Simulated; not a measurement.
**Na2Te (antifluorite): from the first guess to the electronic structure**

What volume does Na2Te (antifluorite) take, and is it a metal or an insulator at this level? The pressure is brought towards zero step by step, and the electronic structure follows. This structure was made by substitution into a known type, so it needn't be the compound's stable form.

Method: DFT PBEsol, scalar-relativistic, plane waves, PAW.

**Experimental background.**

From a printed reference work (data compilation), for a bulk crystal of Na2Te: lattice constant a 7.314 Å.

The session ends by setting its results against them.

## 1. The system as given

Symmetry: Fm-3m, No. 225, cubic system. The conventional cell has a = 6.925 Å, b = 6.925 Å, c = 6.925 Å, α = 90.00°, β = 90.00°, γ = 90.00°. Na (site symmetry -43m) has 4 Te at 3.00 Å as nearest neighbours. Te (site symmetry m-3m) has 8 Na at 3.00 Å as nearest neighbours.

As a file:

```cif
data_structure
_symmetry_space_group_name_H-M 'P 1'
_symmetry_Int_Tables_number 1
_cell_length_a 4.8967
_cell_length_b 4.8967
_cell_length_c 4.8967
_cell_angle_alpha 60.000
_cell_angle_beta 60.000
_cell_angle_gamma 60.000
_cell_volume 83.02
loop_
_atom_site_label
_atom_site_type_symbol
_atom_site_fract_x
_atom_site_fract_y
_atom_site_fract_z
_atom_site_occupancy
Na1 Na 0.25000 0.25000 0.25000 1
Na2 Na 0.75000 0.75000 0.75000 1
Te1 Te 0.00000 0.00000 0.00000 1
```

## 2. At the starting volume

input.yaml

```yaml
crystal:
  lattice:
    - [0.0, 3.4624850344, 3.4624850344]
    - [3.4624850344, 0.0, 3.4624850344]
    - [3.4624850344, 3.4624850344, 0.0]
  atoms:
    - { symbol: Na, position: [0.25, 0.25, 0.25] }
    - { symbol: Na, position: [0.75, 0.75, 0.75] }
    - { symbol: Te, position: [0.0, 0.0, 0.0] }
basis:
  ecutwfc: 420
  ecutrho_ratio: 4
kpoints:
  mp_grid: { grid: [8, 8, 8] }
hamiltonian:
  xc: pbesol
scf:
  occupations: { method: gaussian, width: 0.05 }
output:
  forces: true
  stress: true
  eigenvalues: true
```

Log, shortened:

```text
Warning: RAYON_NUM_THREADS=4 ignored (pool sized by the plan → 4); use --threads N
[...]
Pseudopotentials: kind: paw
Pseudopotential: Na, paw, valence charge 9, recommended cutoff 420 eV (normal), Na.paw
Pseudopotential: Te, paw, valence charge 16, recommended cutoff 420 eV (normal), Te.paw
Functional definition: PBEsol
[...]
Crystal: 3 atoms, lattice volume = 83.022 Å³
Basis set: ecut = 420 eV, 1639 PW (Γ), exchange–correlation on 72×72×72 points (8 copies of the dense FFT grid, shifted against one another)
Bands: 21, of which v1, the nominal top of the filled ones, is band 17 counted from 1 (16 counted from 0)
Symmetry: 48 space group operations
Space group: Fm-3m (ITA 225), of the structure as read, at distance tolerance 4.4e-5 Å
k-points: 29 of 512
[...]
SCF iter   1: F=—  HF=-9855.841021 eV  |F-HF|=—  |Δ(HF+E_count)|=         —  Δρ=2.68e-3  dr2=7.42e-3  ethr=1.77e-3  ⟨swp⟩=5.9  Hψ=2889  notcnv=0
[...]
SCF iter   6: F=-9855.836978 eV  HF=-9855.836978 eV  |F-HF|=4.77e-10  |Δ(HF+E_count)|=   1.06e-8  Δρ=9.02e-7  dr2=5.42e-10  ethr=2.54e-11  ⟨swp⟩=2.1  Hψ=2023  notcnv=0
[...]
SCF converged after 6 iterations
Free energy (F): -9855.836978 eV
[...]
E sigma→0 (E₀):  -9855.836978 eV
Fermi energy:    5.086891 eV
[...]
--- Forces (eV/Å), atoms counted from 1 ---
  atom   1  Na     0.00000000    -0.00000000     0.00000000
  atom   2  Na     0.00000000     0.00000000     0.00000000
  atom   3  Te    -0.00000000    -0.00000000     0.00000000
[...]
--- Stress (GPa, compression-positive) ---
        3.695205       0.000000      -0.000000
        0.000000       3.695205      -0.000000
       -0.000000       0.000000       3.695205
  P = ⅓ Tr σ = 3.6952 GPa (36.952 kbar)
--- Band table (eV; the first three rows and the last of 29) ---
  k-point 0: bands = ["-46.6076", "-46.6017", "-30.6791", "-30.6791", "-30.6791", "-30.6692", "-30.6692", "-18.7167", "-18.7167", "-18.7167", "-18.6837", "-18.6837", "-18.6837", "-5.6072", "3.8871", "3.8871", "3.8871", "6.2855", "9.9159", "9.9159", "9.9159"]
[...]
```

Wall time 0.48 s (4 threads of an x86-64 CPU, shared host); peak memory 0.44 GiB.

This gives: volume 27.674 Å³/atom, pressure 3.70 GPa, mesh gap 2.40 eV.

## 3. Volume 28.356 Å³/atom

input.yaml, as its differences from that of step 2:

```diff
@@ -2,5 +2,5 @@
   lattice:
-    - [0.0, 3.4624850344, 3.4624850344]
-    - [3.4624850344, 0.0, 3.4624850344]
-    - [3.4624850344, 3.4624850344, 0.0]
+    - [0.0, 3.4906871318, 3.4906871318]
+    - [3.4906871318, 0.0, 3.4906871318]
+    - [3.4906871318, 3.4906871318, 0.0]
   atoms:
```

Log, shortened:

```text
Warning: RAYON_NUM_THREADS=4 ignored (pool sized by the plan → 4); use --threads N
[...]
[... 4 set-up lines as earlier in the session ...]
[...]
Crystal: 3 atoms, lattice volume = 85.067 Å³
Basis set: ecut = 420 eV, 1687 PW (Γ), exchange–correlation on 72×72×72 points (8 copies of the dense FFT grid, shifted against one another)
Bands: 21, of which v1, the nominal top of the filled ones, is band 17 counted from 1 (16 counted from 0)
[... 2 set-up lines as earlier in the session ...]
k-points: 29 of 512
[...]
SCF iter   1: F=—  HF=-9855.882779 eV  |F-HF|=—  |Δ(HF+E_count)|=         —  Δρ=2.59e-3  dr2=7.09e-3  ethr=1.77e-3  ⟨swp⟩=6.0  Hψ=2895  notcnv=0
[...]
SCF iter   6: F=-9855.878843 eV  HF=-9855.878843 eV  |F-HF|=1.18e-9  |Δ(HF+E_count)|=   1.06e-8  Δρ=9.97e-7  dr2=6.37e-10  ethr=2.92e-11  ⟨swp⟩=2.1  Hψ=2224  notcnv=0
[...]
SCF converged after 6 iterations
Free energy (F): -9855.878843 eV
[...]
E sigma→0 (E₀):  -9855.878843 eV
Fermi energy:    4.850929 eV
[...]
--- Forces (eV/Å), atoms counted from 1 ---
  atom   1  Na     0.00000000    -0.00000000    -0.00000000
  atom   2  Na     0.00000000    -0.00000000     0.00000000
  atom   3  Te    -0.00000000     0.00000000    -0.00000000
[...]
--- Stress (GPa, compression-positive) ---
        2.879868       0.000000      -0.000000
        0.000000       2.879868       0.000000
       -0.000000      -0.000000       2.879868
  P = ⅓ Tr σ = 2.8799 GPa (28.799 kbar)
--- Band table (eV; the first three rows and the last of 29) ---
  k-point 0: bands = ["-46.8374", "-46.8321", "-30.8768", "-30.8768", "-30.8768", "-30.8676", "-30.8676", "-18.9438", "-18.9438", "-18.9438", "-18.9134", "-18.9134", "-18.9134", "-5.7560", "3.6873", "3.6873", "3.6873", "6.0134", "9.6618", "9.6618", "9.6618"]
[...]
```

It took 0.5 s on 4 threads of an x86-64 CPU, shared host; peak memory 0.46 GiB.

This gives: volume 28.356 Å³/atom, pressure 2.88 GPa, mesh gap 2.33 eV.

## 4. Stepping to 31.758 Å³/atom

input.yaml, as its differences from that of step 3:

```diff
@@ -2,5 +2,5 @@
   lattice:
-    - [0.0, 3.4906871318, 3.4906871318]
-    - [3.4906871318, 0.0, 3.4906871318]
-    - [3.4906871318, 3.4906871318, 0.0]
+    - [0.0, 3.6250744687, 3.6250744687]
+    - [3.6250744687, 0.0, 3.6250744687]
+    - [3.6250744687, 3.6250744687, 0.0]
   atoms:
```

Log, shortened:

```text
Warning: RAYON_NUM_THREADS=4 ignored (pool sized by the plan → 4); use --threads N
[...]
[... 4 set-up lines as earlier in the session ...]
[...]
Crystal: 3 atoms, lattice volume = 95.275 Å³
Basis set: ecut = 420 eV, 1837 PW (Γ), exchange–correlation on 72×72×72 points (8 copies of the dense FFT grid, shifted against one another)
Bands: 21, of which v1, the nominal top of the filled ones, is band 17 counted from 1 (16 counted from 0)
[... 1 set-up line as earlier in the session ...]
Space group: Fm-3m (ITA 225), of the structure as read, at distance tolerance 4.6e-5 Å
k-points: 29 of 512
[...]
SCF iter   1: F=—  HF=-9855.964037 eV  |F-HF|=—  |Δ(HF+E_count)|=         —  Δρ=2.17e-3  dr2=4.69e-3  ethr=1.77e-3  ⟨swp⟩=6.0  Hψ=2872  notcnv=0
[...]
SCF iter   6: F=-9855.960864 eV  HF=-9855.960864 eV  |F-HF|=4.66e-9  |Δ(HF+E_count)|=   1.40e-8  Δρ=1.69e-6  dr2=2.59e-9  ethr=1.26e-10  ⟨swp⟩=2.8  Hψ=2295  notcnv=0
[...]
SCF converged after 6 iterations
Free energy (F): -9855.960864 eV
[...]
E sigma→0 (E₀):  -9855.960864 eV
Fermi energy:    3.838026 eV
[...]
--- Forces (eV/Å), atoms counted from 1 ---
  atom   1  Na    -0.00000000     0.00000000    -0.00000000
  atom   2  Na     0.00000000    -0.00000000    -0.00000000
  atom   3  Te    -0.00000000     0.00000000     0.00000000
[...]
--- Stress (GPa, compression-positive) ---
       -0.027124      -0.000000       0.000000
       -0.000000      -0.027124      -0.000000
        0.000000      -0.000000      -0.027124
  P = ⅓ Tr σ = -0.0271 GPa (-0.271 kbar)
--- Band table (eV; the first three rows and the last of 29) ---
  k-point 0: bands = ["-47.8636", "-47.8606", "-31.7303", "-31.7303", "-31.7303", "-31.7237", "-31.7237", "-19.9591", "-19.9591", "-19.9591", "-19.9386", "-19.9386", "-19.9386", "-6.4034", "2.8296", "2.8296", "2.8296", "4.8450", "8.5590", "8.5590", "8.5590"]
[...]
```

Wall time 0.52 s (4 threads of an x86-64 CPU, shared host); peak memory 0.46 GiB.

Result: volume 31.758 Å³/atom, pressure -0.03 GPa, gap on the mesh 2.02 eV.

## 5. Pressure against volume so far

```tsv
step	level	mesh	relaxed	volume (Å³/atom)	pressure (GPa)
2	PBEsol	8×8×8	nothing	27.674	3.70
3	PBEsol	8×8×8	nothing	28.356	2.88
4	PBEsol	8×8×8	nothing	31.758	-0.03
```

The cell before and after:

| cell as typed | before | after | change |
| --- | --- | --- | --- |
| a (Å) | 4.897 | 5.127 | +4.7 % |
| b (Å) | 4.897 | 5.127 | +4.7 % |
| c (Å) | 4.897 | 5.127 | +4.7 % |
| volume (Å³/atom) | 27.674 | 31.758 | +14.8 % |
| shortest distance (Å) | 2.999 | 3.139 | +4.7 % |
| space group | Fm-3m | Fm-3m | same |

## 6. A single point with the electronic structure

input.yaml, as its differences from that of step 4:

```diff
@@ -14,2 +14,7 @@
   mp_grid: { grid: [8, 8, 8] }
+  band_path:
+    path:
+      - [[0.0, 0.0, 0.0], [0.5, 0.0, 0.5], [0.625, 0.25, 0.625]]
+      - [[0.375, 0.375, 0.75], [0.0, 0.0, 0.0], [0.5, 0.5, 0.5], [0.5, 0.25, 0.75], [0.5, 0.0, 0.5]]
+    npoints: 14
 hamiltonian:
@@ -22 +27,4 @@
   eigenvalues: true
+  populations: true
+  dos: { projected: true, de: 0.02, nscf_kmesh: { grid: [12, 12, 12] } }
+  bader: false
```

Log:

```text
Warning: RAYON_NUM_THREADS=4 ignored (pool sized by the plan → 4); use --threads N
Engine: dft, x86_64-unknown-linux-gnu
[... 4 set-up lines as earlier in the session ...]
  exchange = pbesol_x
  correlation = pbesol_c
Crystal: 3 atoms, lattice volume = 95.275 Å³
Basis set: ecut = 420 eV, 1837 PW (Γ), exchange–correlation on 72×72×72 points (8 copies of the dense FFT grid, shifted against one another)
Bands: 21, of which v1, the nominal top of the filled ones, is band 17 counted from 1 (16 counted from 0)
[... 2 set-up lines as earlier in the session ...]
k-points: 29 of 512
Non-local potential: Na, projectors of the file, l = 0: 3, l = 1: 2, l = 2: 1
Non-local potential: Te, projectors of the file, l = 0: 2, l = 1: 2, l = 2: 2, l = 3: 2
PAW form: soft (Blöchl's): semilocal exchange-correlation on the pseudo side does not see the compensation charge
PAW frozen core: Na, regenerated for the run's functional, and the local potential with it (the file was generated under x = pbe(κ = 0.804, μ = 0.2195149727645171), c = pbe(β = 0.06672455060314922))
PAW frozen core: Te, regenerated for the run's functional, and the local potential with it (the file was generated under x = pbe(κ = 0.804, μ = 0.2195149727645171), c = pbe(β = 0.06672455060314922))
PAW one-centre angular grid: Na, 110 points (default); XC on 64 Gauss nodes
PAW one-centre angular grid: Te, 590 points (default); XC on 64 Gauss nodes
Initial density: superposition of atomic densities (neutral atoms: chi_scale 0, normalization atom), corrected by the library's trained network
Initial wavefunctions: pseudopotential atomic-orbital guess
Functional: x = pbesol(κ = 0.804, μ = 0.12345679012345678), c = pbesol(β = 0.046)
SCF iter   1: F=—  HF=-9855.964037 eV  |F-HF|=—  |Δ(HF+E_count)|=         —  Δρ=2.17e-3  dr2=4.69e-3  ethr=1.77e-3  ⟨swp⟩=6.0  Hψ=2872  notcnv=0
preconditioner: auto → none  [insulator: Δε(μ)=2.004 eV  Ē_g=8.106 eV  σ=0.050 eV  W_gap=1.00  n_scr=14 (ndim 8)  ℏωp=10.8 eV  f_vac=0.159  D(μ)=0.00/eV (n_scr^D=0)  ε∞_Penn≈2.8]
SCF iter   2: F=—  HF=-9855.960745 eV  |F-HF|=—  |Δ(HF+E_count)|=   3.29e-3  Δρ=7.14e-4  dr2=2.83e-4  ethr=1.38e-5  ⟨swp⟩=2.0  Hψ=1320  notcnv=0
SCF iter   3: F=—  HF=-9855.960813 eV  |F-HF|=—  |Δ(HF+E_count)|=   6.73e-5  Δρ=2.20e-4  dr2=3.76e-5  ethr=8.31e-7  ⟨swp⟩=2.2  Hψ=998  notcnv=0
SCF iter   4: F=—  HF=-9855.960863 eV  |F-HF|=—  |Δ(HF+E_count)|=   5.06e-5  Δρ=4.94e-5  dr2=1.61e-6  ethr=1.11e-7  ⟨swp⟩=2.0  Hψ=701  notcnv=0
iter 5 did not close the SCF: its close was put off for the readings that it lacked (scf_convergence_deferred on its scf_iter line)
SCF iter   5: F=-9855.960864 eV  HF=-9855.960864 eV  |F-HF|=1.23e-9  |Δ(HF+E_count)|=   4.38e-7  Δρ=4.70e-6  dr2=4.27e-8  ethr=4.74e-9  ⟨swp⟩=2.0  Hψ=1067  notcnv=0
SCF iter   6: F=-9855.960864 eV  HF=-9855.960864 eV  |F-HF|=4.66e-9  |Δ(HF+E_count)|=   1.40e-8  Δρ=1.69e-6  dr2=2.59e-9  ethr=1.26e-10  ⟨swp⟩=2.8  Hψ=2295  notcnv=0
SCF 1 converged in 6 iterations: F = -9855.960864 eV  dr2 = 2.59e-9
NSCF: frozen V_eff on 86 k-points
NSCF: frozen V_eff on 72 k-points
SCF converged after 6 iterations
Free energy (F): -9855.960864 eV
Harris-Foulkes:  -9855.960864 eV  (|F-HF|=4.66e-9)
Internal energy: -9855.960864 eV  (E = F + TS)
E sigma→0 (E₀):  -9855.960864 eV
Fermi energy:    3.838026 eV
--- Per-component energies (eV) ---
  E_band       = -748.366905
  E_kinetic    = 423.377373
  E_local      = -4315.826421  (includes V_loc(G=0)·N_el)
  E_nonlocal   = -75.430748
  E_hartree    = 1941.602117
  E_xc         = -200.654037
  E_vxc        = -204.181283  (∫ρ·V_xc dr)
  E_paw        = -5092.323618  (= ΣΔE_a)
  E_vpaw       = -459.509301  (= ΣTr[D̂ρ^β])
  E_aug_tail   = -0.000296  (compensation charges beyond the density's cutoff)
  E_ewald      = -2537.189437
  E_core_change = 0.484203  (= ΣΔE_core)
  E_smearing   = -0.000000  (= −TS)
  E_closure    = -0.000000  (closes the sum)
  Σ components = -9855.960864   (vs F -9855.960864, Δ=0.00e0)
--- Forces (eV/Å), atoms counted from 1 ---
  atom   1  Na     0.00000000     0.00000000    -0.00000000
  atom   2  Na     0.00000000     0.00000000    -0.00000000
  atom   3  Te    -0.00000000     0.00000000     0.00000000
  max |Σ_I F_I| component: 1.39e-17 eV/Å
--- Stress (GPa, compression-positive) ---
       -0.027124      -0.000000      -0.000000
        0.000000      -0.027124       0.000000
       -0.000000      -0.000000      -0.027124
  P = ⅓ Tr σ = -0.0271 GPa (-0.271 kbar)
--- Band table (eV; the first three rows and the last of 29) ---
  k-point 0: bands = ["-47.8636", "-47.8606", "-31.7303", "-31.7303", "-31.7303", "-31.7237", "-31.7237", "-19.9591", "-19.9591", "-19.9591", "-19.9386", "-19.9386", "-19.9386", "-6.4034", "2.8296", "2.8296", "2.8296", "4.8450", "8.5590", "8.5590", "8.5590"]
  k-point 1: bands = ["-47.8635", "-47.8607", "-31.7303", "-31.7303", "-31.7303", "-31.7237", "-31.7237", "-19.9586", "-19.9584", "-19.9584", "-19.9396", "-19.9394", "-19.9394", "-6.3705", "2.3833", "2.7980", "2.7980", "5.3395", "8.4239", "8.6749", "8.6749"]
  k-point 2: bands = ["-47.8632", "-47.8611", "-31.7303", "-31.7303", "-31.7302", "-31.7237", "-31.7237", "-19.9572", "-19.9563", "-19.9563", "-19.9425", "-19.9417", "-19.9417", "-6.2886", "1.6762", "2.7253", "2.7253", "6.0307", "8.3981", "8.6581", "8.6581"]
  k-point 28: bands = ["-47.8621", "-47.8621", "-31.7302", "-31.7302", "-31.7301", "-31.7237", "-31.7237", "-19.9668", "-19.9650", "-19.9495", "-19.9495", "-19.9345", "-19.9345", "-6.0877", "1.5870", "1.5870", "2.0783", "6.8642", "8.5210", "8.5769", "8.5769"]
--- Löwdin populations: 3 sites ---
  site symbol       q [e]
     0     Na      8.4233
     1     Na      8.4233
     2     Te     17.0779
  spilling = 0.002217 (of n_electrons = 34.000000)
```

Wall time 1.5 s (4 threads of an x86-64 CPU, shared host); peak memory 0.46 GiB.

Read off: volume 31.758 Å³/atom, pressure -0.03 GPa, mesh gap 2.02 eV.

Levels next to the Fermi level at the named points, in eV from the valence-band top:

```tsv
point	filled	empty
Γ	0.00 0.00 0.00	2.01
X	-1.71 -0.61 -0.61	2.94 4.14
U	-1.46 -1.14 -0.48	3.54 5.00
K	-1.46 -1.14 -0.48	3.54 5.00
L	-1.86 -0.20 -0.20	3.47 5.45 5.45
W	-1.24 -1.24 -0.75	4.03 5.69
```

Empty levels over 5.7 eV are left out.

Highest filled and lowest empty level along the path:

```tsv
distance (1/Å)	highest filled (eV)	lowest empty (eV)
0.00	0.00	2.01
0.19	-0.08	2.53
0.37	-0.27	3.36
0.56	-0.46	3.39
0.74	-0.59	3.03
0.89	-0.61	2.94
0.95	-0.60	3.01
1.02	-0.58	3.14
1.09	-0.54	3.30
1.15	-0.50	3.48
1.24	-0.43	3.74
1.44	-0.25	4.36
1.63	-0.10	3.79
1.83	-0.02	2.86
2.03	0.00	2.09
2.20	-0.01	2.21
2.36	-0.06	2.84
2.52	-0.13	3.32
2.68	-0.18	3.46
2.84	-0.20	3.47
2.97	-0.23	3.70
3.11	-0.33	4.22
3.24	-0.50	4.22
3.37	-0.69	4.06
3.49	-0.75	4.01
3.58	-0.73	3.72
3.67	-0.69	3.36
3.77	-0.64	3.08
3.86	-0.62	2.95
```

The density of states, summed over windows 1 eV wide (valence-band top at zero):

```tsv
from	to	total	Te 5p	Na 3s
-7	-6	0.00	0.00	0.00
-6	-5	0.00	0.00	0.00
-5	-4	0.00	0.00	0.00
-4	-3	0.00	0.00	0.00
-3	-2	0.00	0.00	0.00
-2	-1	2.05	1.53	0.48
-1	0	3.91	3.68	0.15
0	1	0.04	0.04	0.00
1	2	0.00	0.00	0.00
2	3	0.07	0.01	0.04
3	4	1.31	0.12	0.52
4	5	1.68	0.11	0.76
```

The projection uses the shells of the potentials' files: it has no valence p orbitals on Na, so such weight is missing from the shares.

## 7. Outcome

```
         quantity                                                                      value
      space group                                                            Fm-3m (No. 225)
conventional cell  a = 7.250 Å, b = 7.250 Å, c = 7.250 Å, α = 90.00°, β = 90.00°, γ = 90.00°
           volume                                                             31.758 Å³/atom
         pressure                                                                  -0.03 GPa
              gap                                                2.02 eV on the path, direct
```

Over the 3 runs shown the cell moved from 27.67 to 31.76 Å³/atom, a change of +14.8 %, where the pressure is zero within 0.03 GPa. It has a direct gap of 2.02 eV on the path (valence top at Γ, conduction bottom at Γ); the top 0.3 eV of the valence band is led by Te 5p (99 % of the projected weight), the lowest 1.5 eV of the conduction band by Na 3s (65 % of the projected weight). Expect the measured gap to be larger: semilocal functionals tend to fall short. Measured lattice constant a of Na2Te: 7.314 Å (a printed reference work (data compilation)). This calculation gives 7.250 Å (-0.9 %). The calculation is for 0 K without zero-point motion.
